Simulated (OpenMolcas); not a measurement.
# FNO-MP2/aug-cc-pVDZ (RICD fitting, virtual fraction 0.5) run of GeO (SMILES [O]=[Ge])

What is the energy change on altering one bond length of GeO at FNO-MP2/aug-cc-pVDZ (RICD fitting, virtual fraction 0.5)? 

The calculation is run with OpenMolcas 26.06.

**Experimental background.**

Germanium monoxide is a closed-shell diatomic with ten valence electrons, isovalent with CO and SiO, and it has a short, strong and polar multiple bond.

The equilibrium Ge–O distance in the X ¹Σ⁺ ground state, compiled from spectroscopy, is 1.625 Å [2]. Two other reference works give 1.651 Å [3] and 1.650 Å [4] for the gaseous molecule. These are old values, too long by about 0.03 Å, and the shorter distance is the one to set beside a computed equilibrium geometry.

The harmonic wavenumber ωₑ of the ground state is 986.49 cm⁻¹, also a compiled spectroscopic value [2]. The observed stretching fundamental of ⁷⁴Ge¹⁶O in an inert gas matrix is 973 cm⁻¹ [5]. The two are different quantities: anharmonicity lowers the fundamental by roughly 9 cm⁻¹, and the matrix can shift it further. A harmonic calculation therefore belongs beside ωₑ.

For the strength of the bond, reference works give 669 kJ/mol [6] and, in an older compilation, a dissociation energy of 6.89 eV [7]; on a common scale they differ by about 4 kJ/mol. Both are somewhat higher than the later accepted value of roughly 660 kJ/mol. The polarity of the bond appears in a total dipole moment of 3.282 D for the gaseous molecule [1].

The compiled standard entropy of the gas, 219.91 J/(mol K) [8], is an old value, lower than later tables by about 4 J/(mol K).

Sources

[1] a printed reference work, on electric dipole moments of small molecules
[2] a printed reference work, on spectroscopic constants of ground-state diatomic molecules
[3] a printed reference work, on bond energies and lengths of gaseous monoxides
[4] a printed reference work, on bond properties of heteronuclear diatomic molecules
[5] a printed reference work, on vibrational frequencies of diatomic molecules and radicals
[6] a printed reference work, on melting points, boiling points and bond dissociation energies
[7] a printed reference work, on electron affinities and diatomic molecule dissociation energies
[8] a printed reference work, on germanium electrode potentials and thermodynamic data

The runs below aren't set against these values.

### 1 The molecule

The species is GeO (2 atoms), meant as a singlet with charge 0. SMILES: `[O]=[Ge]`. Geometry: a GFN2-xTB relaxation, a rough one for these elements and not checked as a minimum.

Bond lengths: O1–Ge2 1.576 Å.

### 2 A single-point energy at FNO-MP2/aug-cc-pVDZ (RICD fitting, virtual fraction 0.5)

geom.xyz reads:

```xyz
2

O      0.000000     0.000000     0.000000
Ge     0.000000     0.000000     1.576490
```

job.inp reads:

```
&GATEWAY
BasLib
$CurrDir
Coord
geom.xyz
Basis
aug-cc-pVDZ
Group
NoSym
RICD
&SEWARD
&SCF
PrOrbitals
0
&MBPT2
FNOMP2
0.5
DoMP2
Frozen
10
```

The basis set aug-cc-pVDZ is read from a file made from the Basis Set Exchange's data (not shown).

On the command line:

```console
$ export MOLCAS_MEM=1860
$ pymolcas job.inp > job.log
```

The program printed:

```text
--- Start Module: gateway ---
[...]
--- Stop Module: gateway /rc=_RC_ALL_IS_WELL_ ---
[...]
      Basis functions           59
[...]
--- Start Module: scf ---
[...]
       Convergence after  11 Iterations
[...]
::    Total SCF energy                              -2150.1974517933
[...]
      Total spin, S                                     0.0000000000
[...]
      Total electronic charge=   40.000000
      Total            charge=   -0.000000
[...]
      Dipole Moment (debye):
      Origin of the operator (angstrom)=    0.0000    0.0000    1.2961
                   X=  2.7168E-14               Y= -4.5284E-14               Z=  3.8889E+00           Total=  3.8889E+00
      Quadrupole Moment (debye*angstrom):
[...]
--- Stop Module: scf /rc=_RC_ALL_IS_WELL_ ---
[...]
--- Start Module: mbpt2 ---
[...]
WARNING!
Default frozen orbitals as non valence orbitals is overwritten by user input.
Default values:  15
[...]
       Reference weight ( Cref**2 )         =        0.89277
::    Total MBPT2 energy                            -2150.4941487826
[...]
--- Stop Module: mbpt2 /rc=_RC_ALL_IS_WELL_ ---
[...]
```

It took 4.8 s on 1 thread of Arm Neoverse N1, shared host; peak memory 0.15 GiB.

### 3 The distorted shape, same level

geom.xyz reads:

```xyz
2

O      0.000000     0.000000     0.157690
Ge     0.000000     0.000000     1.576490
```

job.inp reads:

```
&GATEWAY
  BasLib=$CurrDir
  Coord=geom.xyz
  Basis=aug-cc-pVDZ
  Group=NoSym
  RICD

&SEWARD

&SCF
  PrOrbitals=0

&MBPT2
  FNOMP2=0.5
  DoMP2
  Frozen=10
```

The basis set aug-cc-pVDZ is read from a file made from the Basis Set Exchange's data (not shown).

On the command line:

```console
$ export MOLCAS_MEM=1860
$ pymolcas job.inp > job.log
```

The program printed:

```text
--- Start Module: gateway ---
[...]
--- Stop Module: gateway /rc=_RC_ALL_IS_WELL_ ---
[...]
      Basis functions           59
[...]
--- Start Module: scf ---
[...]
       Convergence after  10 Iterations
[...]
::    Total SCF energy                              -2150.1440964128
[...]
      Total spin, S                                     0.0000000000
[...]
      Total electronic charge=   40.000000
      Total            charge=   -0.000000
[...]
      Dipole Moment (debye):
      Origin of the operator (angstrom)=    0.0000    0.0000    1.3241
                   X=  1.0524E-14               Y= -1.4970E-14               Z=  2.9136E+00           Total=  2.9136E+00
      Quadrupole Moment (debye*angstrom):
[...]
--- Stop Module: scf /rc=_RC_ALL_IS_WELL_ ---
[...]
--- Start Module: mbpt2 ---
[...]
WARNING!
Default frozen orbitals as non valence orbitals is overwritten by user input.
Default values:  15
[...]
       Reference weight ( Cref**2 )         =        0.90591
::    Total MBPT2 energy                            -2150.4251101322
[...]
--- Stop Module: mbpt2 /rc=_RC_ALL_IS_WELL_ ---
[...]
```

Wall time 4.5 s (1 thread of Arm Neoverse N1, shared host); peak memory 0.15 GiB.

### 4 Outcome

At FNO-MP2/aug-cc-pVDZ (RICD fitting, virtual fraction 0.5), 10 core orbitals frozen:

```
                                                          quantity           value
                                         first shape: total energy  -2150.49415 Eh
                   first shape: dipole moment (mean-field density)          3.89 D
                  first shape: HOMO energy (Hartree–Fock orbitals)       -11.61 eV
                  first shape: LUMO energy (Hartree–Fock orbitals)         0.49 eV
                first shape: HOMO–LUMO gap (Hartree–Fock orbitals)        12.10 eV
         first shape: correlation energy (10 core orbitals frozen)      -296.7 mEh
                                     distorted shape: total energy  -2150.42511 Eh
               distorted shape: dipole moment (mean-field density)          2.91 D
              distorted shape: HOMO energy (Hartree–Fock orbitals)       -11.43 eV
              distorted shape: LUMO energy (Hartree–Fock orbitals)         0.78 eV
            distorted shape: HOMO–LUMO gap (Hartree–Fock orbitals)        12.21 eV
     distorted shape: correlation energy (10 core orbitals frozen)      -281.0 mEh
energy change with the O1–Ge2 bond shortened from 1.576 to 1.419 Å        1.879 eV
```

**Reading.** With the O1–Ge2 bond shortened from 1.576 to 1.419 Å the energy rises by 1.88 eV (43 kcal/mol). The first shape isn't relaxed at this level, so the change isn't measured from a minimum.
